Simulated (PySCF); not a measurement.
# CCSDT/SBKJC (core potential) run of AsH3 (SMILES [H][As]([H])[H])

What is the vertical singlet–triplet gap of AsH3 at CCSDT/SBKJC (core potential)? The job is set up through a Python script.

The results are computed with PySCF 2.14.0.

**What is known from experiment.**

The values below, all compiled in reference works, refer to gaseous AsH₃ unless AsD₃ is named. The equilibrium As–H distance from microwave and infrared spectroscopy is 1.511 Å, with an equilibrium H–As–H angle of 92.1° [7]; this geometry is the direct counterpart of an optimised structure. Other compiled distances are 152 pm [6] and 1.5192 ± 0.002 Å, the latter being the lower end of a reported range [5]. Other values for the angle are 91.8° [8] and 91.6° [9]. A rotational constant of 3.723 cm⁻¹ is also listed [15], but it is an old value and lies below the usual B₀, near 3.75 cm⁻¹. The dipole moment is given as 0.22 D [13], which agrees with the usual value, and as 0.20 D [14], which is slightly low. The ⁷⁵As quadrupole coupling constant e²Qq is −160.1 ± 0.4 MHz in AsH₃ and −165.9 ± 0.4 MHz in AsD₃ [13]. Both are old values, and later work on AsH₃ gives a magnitude larger by roughly 2 to 3 MHz, well outside the quoted uncertainty.

The fundamentals of AsH₃ are listed as ν₁ = 2116, ν₂ = 905, ν₃ = 2123 and ν₄ = 1003 cm⁻¹ [13]. A second set, from infrared and Raman spectra of the gas, has ν₁ = 2122, ν₂ = 906 and ν₄ = 1005 cm⁻¹ [12]. For ν₁ the lower value is the closer to modern work, while both values of ν₄ are a few cm⁻¹ too high. For AsD₃ the fundamentals are ν₁ = 1523, ν₂ = 660, ν₃ = 1529 and ν₄ = 714 cm⁻¹ [13]. Anharmonicity matters most for the stretches: harmonic frequencies should lie above the observed ones by roughly 90 cm⁻¹ in AsH₃ and by about half as much in AsD₃. Ultraviolet photoelectron spectroscopy gives two sets of energies for ionisation from the 2a₁ orbital, which leaves the ion in its ²A₁ state. The adiabatic values are 9.89 ± 0.01 and 10.06 ± 0.03 eV, and the vertical ones 10.51 ± 0.01 and 10.58 ± 0.02 eV [11]. The adiabatic pair thus differs by 0.17 eV, far more than the stated uncertainties. For the ²E ion state the adiabatic and vertical energies are 11.9 ± 0.1 and 12.9 ± 0.1 eV [11]. The ultraviolet absorption of the neutral molecule has a maximum at 183 nm [10]. The enthalpy of formation from the elements at 298 K is 15.88 kcal/mol [1], also given as 15.9 kcal/mol [2]; at 0 K it is 17.70 kcal/mol [3]. The standard molar entropy at 298.15 K is 222.78 J/(mol K) [4]. The dissociation energy of the H₂As–H bond is listed as 319.2 kJ/mol [10], which is best read as a bond enthalpy near room temperature. A static well depth would be higher by roughly 20 kJ/mol, mainly because zero-point energy is lost when the bond breaks.

Sources

[1] a printed reference work, on standard thermochemical properties of inorganic compounds
[2] a printed reference work, on standard thermodynamic properties of elements and inorganic compounds
[3] a printed reference work, on standard thermochemical data for arsenic and barium compounds
[4] a printed reference work, on thermodynamic functions of common elements and compounds
[5] a printed reference work, on bonding and structure of organoarsenic and organoantimony compounds
[6] a printed reference work, on bonding and hybridisation in main-group hydrides
[7] a printed reference work, on gas-phase structures of small inorganic molecules
[8] a printed reference work, on bond lengths and angles of gas-phase molecules
[9] a printed reference work, on XH stretching frequencies of simple hydrides
[10] a printed reference work, on structure and properties of AH3 type molecules
[11] a printed reference work, on ultraviolet photoelectron ionization energies of small molecules
[12] a printed reference work, on spectroscopy and analysis of organoarsenic and related compounds
[13] a printed reference work, on properties of arsenic, antimony and bismuth trihydrides
[14] a printed reference work, on dipole moments and liquid properties of inorganic substances
[15] a printed reference work, on rotational constants and geometries of four-atomic molecules

This is context; the session makes no direct comparison.

### Step 1. The structure to begin with

AsH3: 4 atoms, total charge 0, spin state singlet. As SMILES, `[H][As]([H])[H]`. Geometry: a GFN2-xTB relaxation, a rough one for these elements and not checked as a minimum.

Bond lengths: As1–H2 1.496 Å, As1–H3 1.496 Å, As1–H4 1.496 Å. Angles: H2–As1–H3 89.4°, H2–As1–H4 89.3°, H3–As1–H4 89.1°.

### Step 2. A single-point energy at CCSDT/SBKJC (core potential)

The input, input.py:

```python
# AsH3
from pyscf import gto, scf, cc

molecule = gto.M(
    atom='''
As    -0.008258     0.010469     1.239604
H      2.298890    -0.056125    -0.392969
H     -1.101295     2.005151    -0.439059
H     -1.189337    -1.959514    -0.407576
''',
    unit='bohr',
    verbose=3,
    basis='sbkjc',
    max_memory=1860,
    ecp={'As': 'sbkjc'},
)

myscf = scf.RHF(molecule)
myscf.conv_tol = 1e-10
myscf.kernel()
if not myscf.converged:
    myscf = myscf.newton().run(myscf.mo_coeff, myscf.mo_occ)

mycc = cc.CCSDT(myscf)
mycc.kernel()
e_tot = mycc.e_tot
print('Final energy', e_tot)
```

The run is started by

```bash
$ OMP_NUM_THREADS=1 python input.py
```

Standard output:

```text
converged SCF energy = -7.72538227944276
_make_eris_incore_RCCSDT

WARN: A large `blksize` is being used, which may cause large memory consumption
      for storing contraction intermediates. If memory is sufficient, consider using
      `pyscf.cc.rccsdt_highm.RCCSDT` instead.

WARN: A large `blksize_oovv` is being used, which may cause large memory consumption
      for storing contraction intermediates. If memory is sufficient, consider using
      `pyscf.cc.rccsdt_highm.RCCSDT` instead.

WARN: A large `blksize_oooo` is being used, which may cause large memory consumption
      for storing contraction intermediates. If memory is sufficient, consider using
      `pyscf.cc.rccsdt_highm.RCCSDT` instead.

RCCSDT converged
E(RCCSDT) = -7.801283056240397   E_corr = -0.07590077679763997
E_corr(same-spin) = -0.00340091235760266
E_corr(oppo-spin) = -0.0724998644400373
Final energy -7.801283056240397
```

It took 0.83 s on 1 thread of Intel Xeon Platinum 8375C at 2.90GHz (Ice Lake), shared host; peak memory 0.12 GiB.

### Step 3. The triplet, same level

The input, job.py:

```python
from pyscf import gto, cc

mol = gto.M(
    atom='''
As  -0.004370   0.005540   0.655970
H    1.216520  -0.029700  -0.207950
H   -0.582780   1.061080  -0.232340
H   -0.629370  -1.036930  -0.215680
''',
    max_memory=1860,
    spin=2,
    basis='sbkjc',
    charge=0,
    verbose=3,
    ecp={'As': 'sbkjc'},
)

mf = mol.UHF()
mf.conv_tol = 1e-10
mf.kernel()
if not mf.converged:
    mf = mf.newton().run(mf.mo_coeff, mf.mo_occ)

mycc = cc.CCSDT(mf)
mycc.kernel()
e_final = mycc.e_tot
print(f'total energy: {e_final:.8f} hartree')
```

The run is started by

```bash
$ OMP_NUM_THREADS=1 python job.py
```

Standard output:

```text
WARN: HOMO 0.149319600206135 >= LUMO -0.234111626813772

converged SCF energy = -7.49333934584521  <S^2> = 2.0113566  2S+1 = 3.0075615
_make_eris_incore_UCCSDT

WARN: A large `blksize_v_aaa` is being used, which may cause large memory consumption
      for storing contraction intermediates. If memory is sufficient, consider using
      `pyscf.cc.uccsdt_highm.UCCSDT` instead.

WARN: A large `blksize_v_aab` is being used, which may cause large memory consumption
      for storing contraction intermediates. If memory is sufficient, consider using
      `pyscf.cc.uccsdt_highm.UCCSDT` instead.

UCCSDT converged
E(UCCSDT) = -7.560711270086798   E_corr = -0.06737192424159008
E_corr(same-spin) = -0.00405380898582046
E_corr(oppo-spin) = -0.0633181152557696
total energy: -7.56071127 hartree
```

Wall time 4.2 s (1 thread of Intel Xeon Platinum 8375C at 2.90GHz (Ice Lake), shared host); peak memory 0.13 GiB.

### Step 4. What came out

Level: CCSDT/SBKJC (core potential).

```
                                                           quantity        value
                                              singlet: total energy  -7.80128 Eh
                      singlet: dipole moment (Hartree–Fock density)       1.26 D
                       singlet: HOMO energy (Hartree–Fock orbitals)    -10.46 eV
                       singlet: LUMO energy (Hartree–Fock orbitals)      4.02 eV
                     singlet: HOMO–LUMO gap (Hartree–Fock orbitals)     14.47 eV
                                        singlet: correlation energy    -75.9 mEh
                                             singlet: T1 diagnostic        0.008
                                              triplet: total energy  -7.56071 Eh
                      triplet: dipole moment (Hartree–Fock density)       0.16 D
triplet: HOMO energy (Hartree–Fock orbitals) (highest over α and β)     -3.71 eV
 triplet: LUMO energy (Hartree–Fock orbitals) (lowest over α and β)     -1.62 eV
                                        triplet: correlation energy    -67.4 mEh
                         triplet: ⟨S²⟩ of the reference determinant        2.011
                                             triplet: T1 diagnostic        0.022
                   vertical energy of the triplet above the singlet     6.546 eV
```

**Reading.** At this shape the triplet lies 6.55 eV (632 kJ/mol) above the singlet. Mulliken charges (singlet) of the mean-field density run from -0.07 on H3 to +0.22 on As1; they depend strongly on the basis. Mulliken charges (triplet) of the mean-field density run from -0.11 on H3 to +0.22 on As1; they depend strongly on the basis.
